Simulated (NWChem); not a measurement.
# One shape, several levels: SiHCl3 (trichlorosilane)

Wanted: a comparison of 6 runs (HF/STO-3G, PBE/def2-SVPD, B3LYP/6-31G*, B3LYP/def2-SVPD, SVWN5/def2-SVPD, r2SCAN/def2-SVPD) of SiHCl3 (trichlorosilane). 

The results are computed with NWChem 7.3.0.

**What is known from experiment.**

Q: What are the ionisation energies?
A: Photoelectron spectroscopy gives compiled vertical values of 11.94 eV for the a₂ chlorine lone pair and 14.75 eV for the e Si–Cl σ orbital [1].

Q: What is known of the structure and charge distribution?
A: Reference works give an Si–Cl bond length of 2.02 Å, an old value [5], and a total dipole moment of 0.86 D [2].

Q: Where do the Si–H vibrations lie?
A: Older compiled values put the stretch at 2256 cm⁻¹ and the doubly degenerate bend at 802 cm⁻¹ [6]. Later gas-phase values for the bend are about 10 cm⁻¹ higher. The stretch is tabulated as ω_e but is an observed fundamental; anharmonicity places the harmonic wavenumber roughly 70–80 cm⁻¹ above it.

Q: How strong is the Si–H bond?
A: An older compiled dissociation energy is 91.3 kcal/mol at 298 K [4]; later determinations are higher. Zero-point energy, partly offset by the thermal terms, makes the purely electronic dissociation energy larger than the 298 K value by roughly 4 kcal/mol.

Q: How readily do radicals abstract the hydrogen?
A: Arrhenius fits to gas kinetics give compiled activation energies of 4.3 kcal/mol for CH₃, forming CH₄ and SiCl₃, and 6.0 kcal/mol for CF₃, forming CHF₃ and SiCl₃ [3]. These are temperature coefficients of the rate, not classical barrier heights.

Sources

[1] a printed reference work, on photoelectron ionization energies of small inorganic molecules
[2] a printed reference work, on dielectric and dipole properties of inorganic substances
[3] a printed reference work, on gas-phase hydrogen abstraction by radicals from silanes
[4] a printed reference work, on bond dissociation energies of polyatomic molecules
[5] a printed reference work, on covalent bond distances in inorganic molecules
[6] a printed reference work, on molecular constants of gaseous chlorine compounds

This is context; the session makes no direct comparison.

**1. The system as given**

SiHCl3: 5 atoms, total charge 0, spin state singlet. As SMILES, `Cl[SiH](Cl)Cl`. The coordinates come from a PBE0-D4/def2-TZVP relaxation.

Bond lengths: Cl1–Si2 2.030 Å, Si2–Cl3 2.030 Å, Si2–Cl4 2.030 Å, Si2–H5 1.469 Å. Angles: Cl1–Si2–Cl3 109.5°, Cl1–Si2–Cl4 109.5°, Cl3–Si2–Cl4 109.5°, Cl1–Si2–H5 109.5°, Cl3–Si2–H5 109.4°, Cl4–Si2–H5 109.4°.

**2. Energy and gradient at HF/STO-3G (run 1)**

nw.xyz

```xyz
5
Cl3HSi hf
Cl     1.690930    -0.571430     0.891880
Si    -0.081300    -0.012690     0.075440
Cl     0.017700     1.933700    -0.491290
Cl    -0.476020    -1.170520    -1.544190
H     -1.151310    -0.179060     1.068150
```

nw.nw

```
start nw
title "Cl3HSi hf"
memory 2200 mb

geometry units angstroms noautosym nocenter noautoz
  load format xyz nw.xyz
end

basis spherical bse
  * library STO-3G
end

scf
  singlet
  rhf
  thresh 1e-08
  maxiter 80
end

task scf gradient
```

On the command line:

```
$ nwchem nw.nw > nw.out
```

The program printed:

```text
[...]
  functions       =    37
[...]
  wavefunction    = RHF
[...]
         Total SCF energy =  -1650.077975943391
      One-electron energy =  -2962.349345851984
      Two-electron energy =    973.280497590274
 Nuclear repulsion energy =    338.990872318318
        Time for solution =      1.0s
[...]
                         RHF ENERGY GRADIENTS
    atom               coordinates                        gradient
                 x          y          z           x          y          z
   1 Cl      3.195394  -1.079846   1.685409   -0.021618   0.006883  -0.010146
   2 Si     -0.153635  -0.023981   0.142561    0.034500   0.005374  -0.032008
   3 Cl      0.033448   3.654163  -0.928403   -0.001086  -0.023895   0.006842
   4 Cl     -0.899547  -2.211962  -2.918096    0.004978   0.014235   0.019753
   5 H      -2.175660  -0.338374   2.018511   -0.016775  -0.002597   0.015560
[...]
```

It took 1.8 s on 1 thread of Intel Xeon 6975P-C (Granite Rapids), shared host; peak memory 0.1 GiB.

**3. Energy and gradient at PBE/def2-SVPD (run 2)**

job.nw

```
start job
memory total 2200 mb

geometry noautosym nocenter noautoz
   Cl     1.690930    -0.571430     0.891880
   Si    -0.081300    -0.012690     0.075440
   Cl     0.017700     1.933700    -0.491290
   Cl    -0.476020    -1.170520    -1.544190
   H     -1.151310    -0.179060     1.068150
end

basis spherical bse
   * library def2-SVPD
end

dft
   xc xpbe96 cpbe96
   grid fine
   convergence energy 1e-08
   iterations 100
   mulliken
   print low
end

task dft gradient
```

On the command line:

```
$ nwchem job.nw > job.out
```

The program printed:

```text
[...]
 d= 0,ls=0.0,diis     1  -1669.5385448060 -2.01D+03  1.77D-02  7.97D-01     1.9
[...]
 d= 0,ls=0.0,diis    10  -1669.6204176485 -1.06D-09  1.88D-07  2.16D-10    15.9
         Total DFT energy =    -1669.620417648526
      One electron energy =    -2982.054115645338
           Coulomb energy =     1078.770256036813
    Exchange-Corr. energy =     -105.327430358320
 Nuclear repulsion energy =      338.990872318318
[...]
      Total Density - Mulliken Population Analysis
     ---------------------------------------------
    Atom       Charge   Shell Charges
 -----------   ------   -------------------------------------------------------
    1 Cl  17    17.43   2.00  1.98  1.30  0.65  0.04  5.93  2.17  3.07  0.23  0.02  0.03
    2 Si  14    12.93   2.00  1.98  1.13 -0.25 -0.07  5.92  1.22  0.65  0.41 -0.08
    3 Cl  17    17.43   2.00  1.98  1.30  0.65  0.04  5.93  2.17  3.07  0.23  0.02  0.03
    4 Cl  17    17.43   2.00  1.98  1.30  0.65  0.04  5.93  2.17  3.07  0.23  0.02  0.03
    5 H    1     0.78   0.74 -0.02  0.01  0.05
[...]
                         DFT ENERGY GRADIENTS
    atom               coordinates                        gradient
                 x          y          z           x          y          z
   1 Cl      3.195394  -1.079846   1.685409   -0.013966   0.004434  -0.006516
   2 Si     -0.153635  -0.023981   0.142561    0.006756   0.001057  -0.006268
   3 Cl      0.033448   3.654163  -0.928403   -0.000728  -0.015412   0.004438
   4 Cl     -0.899547  -2.211962  -2.918096    0.003181   0.009174   0.012761
   5 H      -2.175660  -0.338374   2.018511    0.004756   0.000748  -0.004415
 Task  times  cpu:       20.3s     wall:       20.3s
 Total times  cpu:       20.3s     wall:       20.3s
```

Wall time 21 s (1 thread of Intel Xeon 6975P-C (Granite Rapids), shared host); peak memory 0.13 GiB.

**4. Energy and gradient at B3LYP/6-31G(d) (Cartesian functions) (run 3)**

cl3hsi.xyz

```xyz
5
Cl3HSi
Cl     1.690930    -0.571430     0.891880
Si    -0.081300    -0.012690     0.075440
Cl     0.017700     1.933700    -0.491290
Cl    -0.476020    -1.170520    -1.544190
H     -1.151310    -0.179060     1.068150
```

run.py

```python
from ase.io import read
from ase.calculators.nwchem import NWChem

mol = read('cl3hsi.xyz')

calc = NWChem(
    label='cl3hsi',
    theory='dft',
    memory='2200 mb',
    basis='6-31G*',
    dft={'xc': 'b3lyp', 'mult': '1', 'grid': 'xfine', 'convergence': 'energy 1e-08', 'iterations': '100', 'mulliken': None},
)
mol.calc = calc

forces = mol.get_forces()
e = mol.get_potential_energy()
print(f"E = {e:.6f} eV")
print("forces (eV/A):")
for s, f in zip(mol.symbols, forces):
    print(f"{s:2s} {f[0]:10.5f} {f[1]:10.5f} {f[2]:10.5f}")
print("dipole (e A):", mol.get_dipole_moment().round(4))
```

On the command line:

```
$ export ASE_NWCHEM_COMMAND="nwchem PREFIX.nwi > PREFIX.nwo"
$ python run.py
```

The program printed:

```text
E = -45465.536255 eV
forces (eV/A):
Cl    0.45879   -0.15879    0.25253
Si   -0.29876   -0.04664    0.27716
Cl   -0.00216    0.53278   -0.12907
Cl   -0.13838   -0.32386   -0.41878
H    -0.01944   -0.00350    0.01820
dipole (e A): [-0.1635 -0.0255  0.1517]
```

The calculator wrote cl3hsi.nwi:

```
title "cl3hsi"

permanent_dir cl3hsi

scratch_dir cl3hsi

start cl3hsi

geometry units angstrom nocenter noautosym noautoz
  Cl 1.6909300000000000e+00 -5.7142999999999999e-01 8.9188000000000001e-01
  Si -8.1299999999999997e-02 -1.2690000000000000e-02 7.5439999999999993e-02
  Cl 1.7700000000000000e-02 1.9337000000000000e+00 -4.9129000000000000e-01
  Cl -4.7602000000000000e-01 -1.1705200000000000e+00 -1.5441900000000000e+00
  H  -1.1513100000000001e+00 -1.7906000000000000e-01 1.0681499999999999e+00
end

memory 2200 mb

basis noprint
   * library 6-31G*
end

dft
  xc b3lyp
  mult 1
  grid xfine
  convergence energy 1e-08
  iterations 100
  mulliken
end

task dft gradient
```

cl3hsi.nwo:

```text
Northwest Computational Chemistry Package (NWChem) 7.3.0
             --------------------------------------------------------

           Job information
           ---------------

    nwchem branch   = 7.3.0
    use scalapack   = T
    input           = cl3hsi.nwi
    prefix          = cl3hsi.
    data base       = cl3hsi/cl3hsi.db
    status          = startup
    nproc           =        1

           Memory information
           ------------------

    heap     =     72089596 doubles =      550.0 Mbytes
    stack    =     72089601 doubles =      550.0 Mbytes
    global   =    144179200 doubles =     1100.0 Mbytes (distinct from heap & stack)
    total    =    288358397 doubles =     2200.0 Mbytes
    verify   = yes
    hardfail = no

[... 98 lines left out ...]
  convergence criterion.
[... 40 lines left out ...]
          Spatial weights used:  Erf1
[... 31 lines left out ...]
 Total energy =   -1668.666998
[... 40 lines left out ...]
         Total DFT energy =    -1670.827653314639
[... 3 lines left out ...]
 Nuclear repulsion energy =      338.990872318317
[... 647 lines left out ...]
          Convergence on gradient requested:  5.00D-04
[... 27 lines left out ...]
          total energy or number of iterations.
[... 28 lines left out ...]
    atom               coordinates                        gradient
                 x          y          z           x          y          z
   1 Cl      3.195394  -1.079846   1.685409   -0.008922   0.003088  -0.004911
   2 Si     -0.153635  -0.023981   0.142561    0.005810   0.000907  -0.005390
   3 Cl      0.033448   3.654163  -0.928403    0.000042  -0.010361   0.002510
   4 Cl     -0.899547  -2.211962  -2.918096    0.002691   0.006298   0.008144
   5 H      -2.175660  -0.338374   2.018511    0.000378   0.000068  -0.000354

                 ----------------------------------------
                 |  Time  |  1-e(secs)   |  2-e(secs)   |
                 ----------------------------------------
                 |  CPU   |       0.00   |       2.20   |
                 ----------------------------------------
                 |  WALL  |       0.00   |       2.20   |
                 ----------------------------------------

 Task  times  cpu:       15.8s     wall:       15.8s
 Total times  cpu:       15.9s     wall:       15.9s
```

It took 17 s on 1 thread of Intel Xeon 6975P-C (Granite Rapids), shared host; peak memory 0.14 GiB.

Runs 4 to 5 aren't shown in full; the table further down has their settings and results.

**5. Energy and forces at r2SCAN/def2-SVPD (run 6)**

run.py

```python
from ase import Atoms
from ase.calculators.nwchem import NWChem

molecule = Atoms(['Cl', 'Si', 'Cl', 'Cl', 'H'], positions=[
    [1.690930, -0.571430, 0.891880],
    [-0.081300, -0.012690, 0.075440],
    [0.017700, 1.933700, -0.491290],
    [-0.476020, -1.170520, -1.544190],
    [-1.151310, -0.179060, 1.068150],
])

calc = NWChem(
    label='a',
    theory='dft',
    memory='2200 mb',
    basis='def2-SVPD',
    basispar='spherical bse',
    dft={'xc': 'r2scan', 'mult': '1', 'grid': 'fine', 'convergence': 'energy 1e-08', 'iterations': '100', 'mulliken': None},
)
molecule.calc = calc

forces = molecule.get_forces()
print(f"energy = {molecule.get_potential_energy():.6f} eV")
print("forces (eV/A):")
for s, f in zip(molecule.symbols, forces):
    print(f"{s:2s} {f[0]:10.5f} {f[1]:10.5f} {f[2]:10.5f}")
print("dipole (e A):", molecule.get_dipole_moment().round(4))
```

On the command line:

```
$ export ASE_NWCHEM_COMMAND="nwchem PREFIX.nwi > PREFIX.nwo"
$ python run.py
```

The program printed:

```text
energy = -45449.270258 eV
forces (eV/A):
Cl    0.50147   -0.15586    0.22405
Si   -0.35420   -0.05512    0.32864
Cl    0.03301    0.54693   -0.16388
Cl   -0.10557   -0.32365   -0.45827
H    -0.07472   -0.01224    0.06947
dipole (e A): [-0.1272 -0.0198  0.118 ]
```

The calculator wrote a.nwi:

```
title "a"

permanent_dir a

scratch_dir a

start a

geometry units angstrom nocenter noautosym noautoz
  Cl 1.6909300000000000e+00 -5.7142999999999999e-01 8.9188000000000001e-01
  Si -8.1299999999999997e-02 -1.2690000000000000e-02 7.5439999999999993e-02
  Cl 1.7700000000000000e-02 1.9337000000000000e+00 -4.9129000000000000e-01
  Cl -4.7602000000000000e-01 -1.1705200000000000e+00 -1.5441900000000000e+00
  H  -1.1513100000000001e+00 -1.7906000000000000e-01 1.0681499999999999e+00
end

memory 2200 mb

basis spherical bse noprint
   * library def2-SVPD
end

dft
  xc r2scan
  mult 1
  grid fine
  convergence energy 1e-08
  iterations 100
  mulliken
end

task dft gradient
```

a.nwo:

```text
Northwest Computational Chemistry Package (NWChem) 7.3.0
             --------------------------------------------------------

           Job information
           ---------------

    nwchem branch   = 7.3.0
    use scalapack   = T
    input           = a.nwi
    prefix          = a.
    data base       = a/a.db
    status          = startup
    nproc           =        1

           Memory information
           ------------------

    heap     =     72089596 doubles =      550.0 Mbytes
    stack    =     72089601 doubles =      550.0 Mbytes
    global   =    144179200 doubles =     1100.0 Mbytes (distinct from heap & stack)
    total    =    288358397 doubles =     2200.0 Mbytes
    verify   = yes
    hardfail = no

[... 98 lines left out ...]
  convergence criterion.
[... 37 lines left out ...]
          Spatial weights used:  Erf1
[... 31 lines left out ...]
 Total energy =   -1668.275172
[... 40 lines left out ...]
         Total DFT energy =    -1670.229888969282
[... 3 lines left out ...]
 Nuclear repulsion energy =      338.990872318317
[... 882 lines left out ...]
          Convergence on gradient requested:  5.00D-04
[... 24 lines left out ...]
          total energy or number of iterations.
[... 28 lines left out ...]
    atom               coordinates                        gradient
                 x          y          z           x          y          z
   1 Cl      3.195394  -1.079846   1.685409   -0.009752   0.003031  -0.004357
   2 Si     -0.153635  -0.023981   0.142561    0.006888   0.001072  -0.006391
   3 Cl      0.033448   3.654163  -0.928403   -0.000642  -0.010636   0.003187
   4 Cl     -0.899547  -2.211962  -2.918096    0.002053   0.006294   0.008912
   5 H      -2.175660  -0.338374   2.018511    0.001453   0.000238  -0.001351

                 ----------------------------------------
                 |  Time  |  1-e(secs)   |  2-e(secs)   |
                 ----------------------------------------
                 |  CPU   |       0.01   |       3.46   |
                 ----------------------------------------
                 |  WALL  |       0.01   |       3.46   |
                 ----------------------------------------

 Task  times  cpu:       21.5s     wall:       21.5s
 Total times  cpu:       21.5s     wall:       21.5s
```

Run time: 23 s. Hardware: 1 thread of Intel Xeon 6975P-C (Granite Rapids), shared host; peak memory 0.13 GiB.

**6. All runs side by side**

```tsv
run	level	iteration cap	module	energy (Eh)	dipole moment (D)	largest force (eV/Å)	wall time
1	HF/STO-3G	80	scf	-1650.077976	2.31	2.436	1.8 s
2	PBE/def2-SVPD	100	dft	-1669.620418	–	0.826	21 s
3	B3LYP/6-31G* (Cartesian functions)	100	dft	-1670.827653	1.08	0.548	17 s
4	B3LYP/def2-SVPD	100	dft	-1670.395287	0.87	0.779	18 s
5	SVWN5/def2-SVPD	100	dft	-1664.733032	0.85	0.372	15 s
6	r2SCAN/def2-SVPD	100	dft	-1670.229889	0.84	0.572	23 s
```

**7. Summary of results**

```
                       quantity           value
            run 6: total energy  -1670.22989 Eh
           run 6: dipole moment          0.84 D
             run 6: HOMO energy        -8.48 eV
             run 6: LUMO energy        -0.90 eV
           run 6: HOMO–LUMO gap         7.58 eV
run 6: largest force on an atom      0.572 eV/Å
```

Over runs 1, 3, 4, 5, 6 the dipole moment (its size) runs from 0.84 D (r2SCAN/def2-SVPD) to 2.31 D (HF/STO-3G). The two ends differ in method and basis. Over runs 1, 3, 6 the HOMO–LUMO gap runs from 7.58 eV (r2SCAN/def2-SVPD) to 17.86 eV (HF/STO-3G). Totals of different functionals can't be ranked against each other. In run 1 the basis is minimal, so the values are rough. All runs together took 96 s, the longest 23 s.
